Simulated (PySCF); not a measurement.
# One shape, several levels: Cl2 (chlorine)

Aim: a comparison of 6 runs (HF/STO-3G, B3LYP/6-31G*, PBE0/def2-SVP, PBE/def2-SVPD, MP2/6-31G**) of Cl2 (chlorine). The job is set up through a Python script.

The calculation is run with PySCF 2.14.0.

**What is known from experiment.**

Molecular chlorine, $\mathrm{Cl_2}$: measured properties

Chlorine is a diatomic gas under ordinary conditions. The values below are compiled ones from reference works and describe the gaseous molecule.

Spectroscopy gives an equilibrium bond length of $0.1989\ \mathrm{nm}$ [7]. Another compilation has $1.99\ \text{Å}$ [2], and an old value from band spectra is $1.98\ \text{Å}$ [8]. The harmonic constant of the stretching vibration is listed as $559.7\ \mathrm{cm^{-1}}$ [2]. An older spectroscopic value of $564.9\ \mathrm{cm^{-1}}$ [7] is doubtful, since it lies above the usual harmonic constant of about $560\ \mathrm{cm^{-1}}$, and the observed fundamental is lower still.

The spectroscopic dissociation energy $D_0$ is $2.481\ \mathrm{eV}$ [7]. The bond dissociation energy at $298\ \mathrm{K}$, from thermochemical data, is $58.2\ \mathrm{kcal/mol}$ [5], or about $2.5\ \mathrm{eV}$; the same figure is also tabulated simply as the bond energy [6]. The value at $298\ \mathrm{K}$ is expected to exceed $D_0$ by about $0.04\ \mathrm{eV}$, because it includes the thermal enthalpy of the atoms and the molecule. A static calculation without spin-orbit coupling should give a well deeper than $D_0$ by roughly $0.1\ \mathrm{eV}$, about one third of it from zero-point energy and the rest from the spin-orbit lowering of the two free atoms.

The first ionization energy is given as $11.48 \pm 0.01\ \mathrm{eV}$ [1] and as $11.50\ \mathrm{eV}$ [2]. For the electron affinity there are two older values, $2.44\ \mathrm{eV}$ [13] and $2.5\ \mathrm{eV}$ [12]. Both are close to the accepted adiabatic affinity of about $2.4\ \mathrm{eV}$; the vertical affinity is much smaller, as the bond lengthens considerably in the anion.

The mean polarizability volume is $4.50\ \text{Å}^3$ from molar refraction [11]. Other compiled values are $4.6 \times 10^{-30}\ \mathrm{m^3}$ [10] and an older $46.1 \times 10^{-25}\ \mathrm{cm^3}$ [9], which agree with each other at about $4.6\ \text{Å}^3$.

The molar heat capacity of the gas at constant pressure is $34.13\ \mathrm{J\,K^{-1}\,mol^{-1}}$ at $288.15\ \mathrm{K}$ and $1\ \mathrm{atm}$ [4]. At constant volume it is $6.01\ \mathrm{cal\,K^{-1}\,mol^{-1}}$ at room temperature [3], slightly below the usual value of roughly $6.1$ in the same unit.

Sources

[1] a printed reference work, on ionization potentials of molecular species
[2] a printed reference work, on atomic polarizabilities and spectroscopic constants of diatomic molecules
[3] a printed reference work, on kinetic theory and specific heats of gases
[4] a printed reference work, on heat capacities of gases and energy equipartition
[5] a printed reference work, on bond dissociation energies of gaseous molecules
[6] a printed reference work, on lone pairs, electronegativity and diatomic bond energies
[7] a printed reference work, on molecular spectroscopy data for small molecules
[8] a printed reference work, on interatomic potentials and constants of diatomic molecules
[9] a printed reference work, on high-pressure gas chromatography with supercritical mobile phases
[10] a printed reference work, on induced dipole interactions and molecular polarizabilities
[11] a printed reference work, on dipole moments and polarizabilities of small molecules
[12] a printed reference work, on ionization and excitation processes in gas plasmas
[13] a printed reference work, on molecular dipole moments, polarizabilities and electron affinities

The runs below aren't set against these values.

## Step 1: The system as given

Cl2: 2 atoms, total charge 0, spin state singlet. SMILES: `ClCl`. The coordinates come from a PBE0-D4/def2-TZVP relaxation.

Bond lengths: Cl1–Cl2 1.982 Å.

## Step 2: Energy and forces at HF/STO-3G (run 1)

run.py reads:

```python
import pyscf.grad
from pyscf import gto

molecule = gto.M(
    atom='Cl 0.845690 -0.281600 0.433600; Cl -0.845690 0.281600 -0.433600',
    basis='sto-3g',
    max_memory=1860,
    verbose=3,
    spin=0,
    charge=0,
)

hf = molecule.RHF()
hf.conv_tol = 1e-10
hf.kernel()
if not hf.converged:
    hf = hf.newton().run(hf.mo_coeff, hf.mo_occ)

e_tot = hf.e_tot
print('Final energy', e_tot)
grad = hf.Gradients().kernel()
dip = hf.dip_moment()
pop, q = hf.mulliken_pop()
```

Run with:

```sh
$ OMP_NUM_THREADS=1 python run.py
```

Standard output:

```text
converged SCF energy = -909.111042451862
Final energy -909.1110424518623
--------------- RHF gradients ---------------
         x                y                z
0 Cl    -0.0492598015     0.0164026536    -0.0252563587
1 Cl     0.0492598015    -0.0164026536     0.0252563587
----------------------------------------------
Dipole moment(X, Y, Z, Debye): -0.00000,  0.00000, -0.00000
 ** Mulliken pop  **
pop of  0 Cl 1s           1.99998
pop of  0 Cl 2s           1.99924
pop of  0 Cl 3s           1.97644
pop of  0 Cl 2px          1.99025
pop of  0 Cl 2py          1.99892
pop of  0 Cl 2pz          1.99744
pop of  0 Cl 3px          1.29954
pop of  0 Cl 3py          1.92233
pop of  0 Cl 3pz          1.81586
pop of  1 Cl 1s           1.99998
pop of  1 Cl 2s           1.99924
pop of  1 Cl 3s           1.97644
pop of  1 Cl 2px          1.99025
pop of  1 Cl 2py          1.99892
pop of  1 Cl 2pz          1.99744
pop of  1 Cl 3px          1.29954
pop of  1 Cl 3py          1.92233
pop of  1 Cl 3pz          1.81586
 ** Mulliken atomic charges  **
charge of    0Cl =     -0.00000
charge of    1Cl =      0.00000
```

Wall time 0.62 s (1 thread of Arm Neoverse V2, shared host); peak memory 0.12 GiB.

## Step 3: Energy and gradient at B3LYP/6-31G(d) (spherical functions) (run 2)

input.py reads:

```python
from pyscf import gto, dft

mol = gto.Mole()
mol.atom = '''
Cl     0.845690    -0.281600     0.433600
Cl    -0.845690     0.281600    -0.433600
'''
mol.basis = '6-31g*'
mol.charge = 0
mol.max_memory = 1860
mol.verbose = 4
mol.build()

mf = dft.RKS(mol, xc='b3lyp')
mf.grids.level = 5
mf.conv_tol = 1e-10
mf.kernel()
if not mf.converged:
    mf = mf.newton().run(mf.mo_coeff, mf.mo_occ)

e_tot = mf.e_tot
print(f'total energy: {e_tot:.8f} hartree')
grad = mf.nuc_grad_method().kernel()
mf.analyze()
```

Run with:

```sh
$ OMP_NUM_THREADS=1 python input.py
```

Standard output:

```text
PySCF version 2.14.0

[... 77 lines left out ...]
Nuclear Repulsion Energy =              77.144132612970779
[... 9 lines left out ...]
MO #4   energy= -9.51229325994747  occ= 2
[... 7 lines left out ...]
MO #12  energy= -0.770954948838477 occ= 2
[... 7 lines left out ...]
MO #20  energy= 0.373098980710673  occ= 0
[... 7 lines left out ...]
MO #28  energy= 0.694240695627453  occ= 0
[... 7 lines left out ...]
MO #36  energy= 1.29209782993688   occ= 0
[... 41 lines left out ...]
Dipole moment(X, Y, Z, Debye): -0.00000,  0.00000, -0.00000
```

Run time: 2.9 s. Hardware: 1 thread of Arm Neoverse V2, shared host; peak memory 0.4 GiB.

Runs 3 to 5 aren't shown in full; the table further down has their settings and results.

## Step 4: Energy and forces at MP2/6-31G(d,p) (spherical functions) (run 6)

run.py reads:

```python
# ClCl
import pyscf.grad
from pyscf import gto, mp

mol = gto.Mole()
mol.atom = [
    ('Cl', (0.845690, -0.281600, 0.433600)),
    ('Cl', (-0.845690, 0.281600, -0.433600)),
]
mol.basis = '6-31g**'
mol.verbose = 3
mol.max_memory = 1860
mol.build()

mf = mol.RHF()
mf.conv_tol = 1e-10
mf.kernel()
if not mf.converged:
    mf = mf.newton().run(mf.mo_coeff, mf.mo_occ)

pt = mp.MP2(mf, frozen=10).run()
etot = pt.e_tot
print('E(%s) = %.9f' % ('MP2', etot))
grad = pt.Gradients().kernel()
mf.analyze()
```

Run with:

```sh
$ OMP_NUM_THREADS=1 python run.py
```

Standard output:

```text
converged SCF energy = -918.9092546188
E(RMP2) = -919.163829873463  E_corr = -0.254575254663059
E(SCS-RMP2) = -919.158568264597  E_corr = -0.249313645797007
E(MP2) = -919.163829873
--------------- RMP2 gradients ---------------
         x                y                z
0 Cl    -0.0123010819     0.0040960454    -0.0063069791
1 Cl     0.0123010819    -0.0040960454     0.0063069791
----------------------------------------------
**** MO energy ****
MO #1   energy= -104.878559048527  occ= 2
MO #2   energy= -104.878535795945  occ= 2
MO #3   energy= -10.6170445055582  occ= 2
MO #4   energy= -10.6169123284848  occ= 2
MO #5   energy= -8.08619611940897  occ= 2
MO #6   energy= -8.08600895314152  occ= 2
MO #7   energy= -8.08069708488166  occ= 2
MO #8   energy= -8.08069708488165  occ= 2
MO #9   energy= -8.08069493254258  occ= 2
MO #10  energy= -8.08069493254256  occ= 2
MO #11  energy= -1.22977355000972  occ= 2
MO #12  energy= -1.01776165598612  occ= 2
MO #13  energy= -0.599552846714025 occ= 2
MO #14  energy= -0.572903533773675 occ= 2
MO #15  energy= -0.572903533773645 occ= 2
MO #16  energy= -0.447490181881607 occ= 2
MO #17  energy= -0.447490181881578 occ= 2
MO #18  energy= 0.0368382937592548 occ= 0
MO #19  energy= 0.499685346905164  occ= 0
MO #20  energy= 0.566533263827556  occ= 0
MO #21  energy= 0.57050761514964   occ= 0
MO #22  energy= 0.592132623193074  occ= 0
MO #23  energy= 0.592132623193116  occ= 0
MO #24  energy= 0.642137396466895  occ= 0
MO #25  energy= 0.642137396466931  occ= 0
MO #26  energy= 0.726816710016314  occ= 0
MO #27  energy= 0.958389118964328  occ= 0
MO #28  energy= 0.958389118964338  occ= 0
MO #29  energy= 1.05230395284359   occ= 0
MO #30  energy= 1.08569815709348   occ= 0
MO #31  energy= 1.08569815709351   occ= 0
MO #32  energy= 1.12093535904667   occ= 0
MO #33  energy= 1.12093535904667   occ= 0
MO #34  energy= 1.25846329348893   occ= 0
MO #35  energy= 1.25846329348895   occ= 0
MO #36  energy= 1.60631595868287   occ= 0
 ** Mulliken atomic charges  **
charge of    0Cl =     -0.00000
charge of    1Cl =      0.00000
Dipole moment(X, Y, Z, Debye):  0.00000, -0.00000, -0.00000
```

It took 1.5 s on 1 thread of Arm Neoverse V2, shared host; peak memory 0.14 GiB.

## Step 5: The series

```
run                               level  integration grid  Cartesian functions  energy (Eh)  dipole moment (D) of the reference  HOMO energy (eV)  LUMO energy (eV)  wall time
  1                           HF/STO-3G                 –                   no  -909.111042                                0.00            -11.06              3.70     0.62 s
  2  B3LYP/6-31G* (spherical functions)                 5                   no  -920.341622                                0.00             -8.40             -3.35      2.9 s
  3                       PBE0/def2-SVP                 5                   no  -919.761438                                0.00             -8.50             -2.81      2.5 s
  4  B3LYP/6-31G* (Cartesian functions)                 5                  yes  -920.348642                                0.00             -8.40             -3.35      3.3 s
  5                       PBE/def2-SVPD                 5                   no  -919.704291                                0.00             -7.43             -4.42      3.6 s
  6   MP2/6-31G** (spherical functions)                 –                   no  -919.163830                                0.00            -12.18              1.00      1.5 s
```

## Step 6: Results

| quantity | value |
| --- | --- |
| run 6: total energy | -919.16383 Eh |
| run 6: dipole moment (Hartree–Fock density) | 0.00 D |
| run 6: HOMO energy (Hartree–Fock orbitals) | -12.18 eV |
| run 6: LUMO energy (Hartree–Fock orbitals) | 1.00 eV |
| run 6: HOMO–LUMO gap (Hartree–Fock orbitals) | 13.18 eV |
| run 6: correlation energy (10 core orbitals frozen) | -254.6 mEh |
| run 6: largest force on an atom | 0.741 eV/Å |

What this shows: Over runs 1, 2, 3, 4, 5 the HOMO–LUMO gap runs from 3.01 eV (PBE/def2-SVPD) to 14.76 eV (HF/STO-3G). The two ends differ in method and basis. Totals of different functionals can't be ranked against each other. In run 1 the basis is minimal, so the values are rough. All runs together took 14 s, the longest 3.6 s.
